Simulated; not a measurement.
**CF2 (SMILES F[C]F) at SVWN5/def2-TZVPP**

What is the energy change on altering one bond length of CF2 at SVWN5/def2-TZVPP? 

The results are computed with an electronic-structure code.

31 further runs of the same task are left out: 31 set aside as unsound or not needed.

**Experimental background.**

Difluorocarbene is a bent triatomic molecule with a singlet ground state, X ¹A₁. The values below are for the gas and come from reference works.

The rotational constants of the ground vibrational level are A₀ = 2.947 cm⁻¹, B₀ = 0.417 cm⁻¹ and C₀ = 0.365 cm⁻¹ [6], which make the molecule a nearly prolate asymmetric top. The F–C–F angle is 104.9° in the r₀ structure [6], an effective geometry that includes zero-point motion. The electric dipole moment is given as 0.47 D [4] and 0.46 D [5].

The enthalpy of formation from the elements, derived from a photoionization onset, is −199.7 ± 5.6 kJ/mol at 0 K and −199.2 ± 5.6 kJ/mol at 298 K [1]. Another compiled value at 298 K is −194.1 ± 9.2 kJ/mol [3], which agrees within the uncertainties. An old value for 0 K, −43.6 ± 1.5 kcal/mol [2], or about −180 kJ/mol, is less negative than later work indicates, and its stated uncertainty should not be relied on. In a comparison made through atomization energies, the zero-point energy of CF₂, roughly 18 kJ/mol, has to be subtracted from the static binding energy; it is larger than any of these uncertainties.

The electron affinity is listed as 0.165 ± 0.01 eV [8]. This is an older value, and later work gives about 0.18 eV.

In fluorocarbon plasmas, CF₂ has been detected by laser-induced fluorescence with excitation at 226 nm in the A ¹B₁ ← X ¹A₁ system [7]. That wavelength pumps a high vibronic band. It is neither the absorption maximum nor the band origin, which lies near 270 nm, and so is not a vertical or adiabatic excitation energy.

Sources

[1] a printed reference work, on dissociative photoionization thermochemistry of fluorinated ethenes
[2] a printed reference work, on enthalpies of formation of small gas molecules
[3] a printed reference work, on heats of formation of free radicals
[4] a printed reference work, on electric dipole moments of small molecules
[5] a printed reference work, on gas-phase electric dipole moments of small molecules
[6] a printed reference work, on rotational constants and geometry of small molecules
[7] a printed reference work, on laser-induced fluorescence detection of plasma species
[8] a printed reference work, on electron affinities of molecules and radicals

This is context; the session makes no direct comparison.

## Step 1: Starting point

CF2 has 3 atoms, charge 0, and is taken as a singlet. SMILES: `F[C]F`. The coordinates come from a PBE0-D4/def2-TZVP relaxation.

Bond lengths: F1–C2 1.296 Å, C2–F3 1.296 Å. Angles: F1–C2–F3 104.7°.

## Step 2: The energy at SVWN5/def2-TZVPP

Contents of input.yaml:

```yaml
crystal:
  periodic: [false, false, false]
  atoms:
    - {symbol: F, position_ang: [0.316310, 0.971410, 0.281600]}
    - {symbol: C, position_ang: [0.382340, -0.318520, 0.175150]}
    - {symbol: F, position_ang: [-0.698640, -0.652890, -0.456750]}
basis:
  gaussian: {orbitals: def2-TZVPP}
output: {orbitals: {seedname: orbitals}}
accuracy: high
hamiltonian: {xc: {name: SVWN5}}
```

Started as:

```
$ dft run input.yaml --threads 1 --pin off --max-ram 3480MiB --events-out events.jsonl --progress --plain --runs-dir runs
```

Standard output:

```text
Warning: RAYON_NUM_THREADS=1 ignored (pool sized by the plan → 1); use --threads N
Functional definition: SVWN5
  name "SVWN5"
  exchange = slater_x
  correlation = vwn5_c
1489 factors; integrals over basis functions are off by at most 3.6e-9 eV
mean field evaluation 1: about -6426.4515 eV, gradient 2.4e1 eV
mean field evaluation 2: about -6425.9853 eV, gradient 3.3e1 eV
mean field evaluation 4: about -6427.3169 eV, gradient 1.3e0 eV
mean field evaluation 8: about -6427.3161 eV, gradient 3.2e-3 eV
mean field evaluation 16: about -6427.3161 eV, gradient 3.9e-7 eV
mean field -6427.31609173 eV, -236.1995097797 hartree, gradient 6.9e-8 eV, S^2 0.000000; 0 other end points of the search recorded, 0 dependent functions left out
reference -6427.31609358 eV, -236.1995098476 hartree; 12, 12 occupied and 81, 81 virtual orbitals, 1489 factors
Total energy: -6427.31609358 eV, -236.1995098476 hartree
```

Run time: 0.78 s. Hardware: 1 thread of AMD EPYC 9R45 (Zen 5), shared host; peak memory 0.18 GiB.

## Step 3: The distorted shape, same level

Contents of in.yaml:

```yaml
basis:
  gaussian: {orbitals: def2-TZVPP}
crystal:
  periodic: [false, false, false]
  atoms:
    - {symbol: F, position_ang: [0.856799, 1.138595, 0.597549]}
    - {symbol: C, position_ang: [0.922829, -0.151335, 0.491099]}
    - {symbol: F, position_ang: [-0.698640, -0.652890, -0.456750]}
hamiltonian: {xc: {name: SVWN5}}
accuracy: high
output: {orbitals: {seedname: orbitals}}
```

Started as:

```
$ dft run in.yaml --threads 1 --pin off --max-ram 3480MiB --events-out events.jsonl --progress --plain --runs-dir runs
```

Standard output:

```text
Warning: RAYON_NUM_THREADS=1 ignored (pool sized by the plan → 1); use --threads N
[... 4 set-up lines as earlier in the session ...]
1440 factors; integrals over basis functions are off by at most 6.9e-9 eV
mean field evaluation 1: about -6420.9994 eV, gradient 4.5e1 eV
mean field evaluation 2: about -6188.6924 eV, gradient 2.8e2 eV
mean field evaluation 4: about -6423.5426 eV, gradient 2.7e1 eV
mean field evaluation 8: about -6424.8347 eV, gradient 1.7e-1 eV
mean field evaluation 16: about -6424.8348 eV, gradient 1.8e-5 eV
mean field -6424.83478180 eV, -236.1083233216 hartree, gradient 8.8e-8 eV, S^2 0.000000; 0 other end points of the search recorded, 0 dependent functions left out
reference -6424.83478375 eV, -236.1083233933 hartree; 12, 12 occupied and 81, 81 virtual orbitals, 1440 factors
Total energy: -6424.83478375 eV, -236.1083233933 hartree
```

It took 0.72 s on 1 thread of AMD EPYC 9R45 (Zen 5), shared host; peak memory 0.18 GiB.

## Step 4: What came out

At SVWN5/def2-TZVPP:

| quantity | value |
| --- | --- |
| first shape: total energy | -236.19951 Eh |
| first shape: HOMO energy | -7.24 eV |
| first shape: LUMO energy | -3.81 eV |
| first shape: HOMO–LUMO gap | 3.43 eV |
| distorted shape: total energy | -236.10832 Eh |
| distorted shape: HOMO energy | -8.20 eV |
| distorted shape: LUMO energy | -5.80 eV |
| distorted shape: HOMO–LUMO gap | 2.40 eV |
| energy change with the C2–F3 bond stretched from 1.296 to 1.944 Å | 2.481 eV |

**Reading.** One bond (distorted shape) is far stretched, which a spin-restricted single reference describes badly; a broken-symmetry solution may lie lower. With the C2–F3 bond stretched from 1.296 to 1.944 Å the energy rises by 2.48 eV (239 kJ/mol). The first shape isn't relaxed at this level, so the change isn't measured from a minimum. A restricted reference can't describe the breaking bond well at this length.
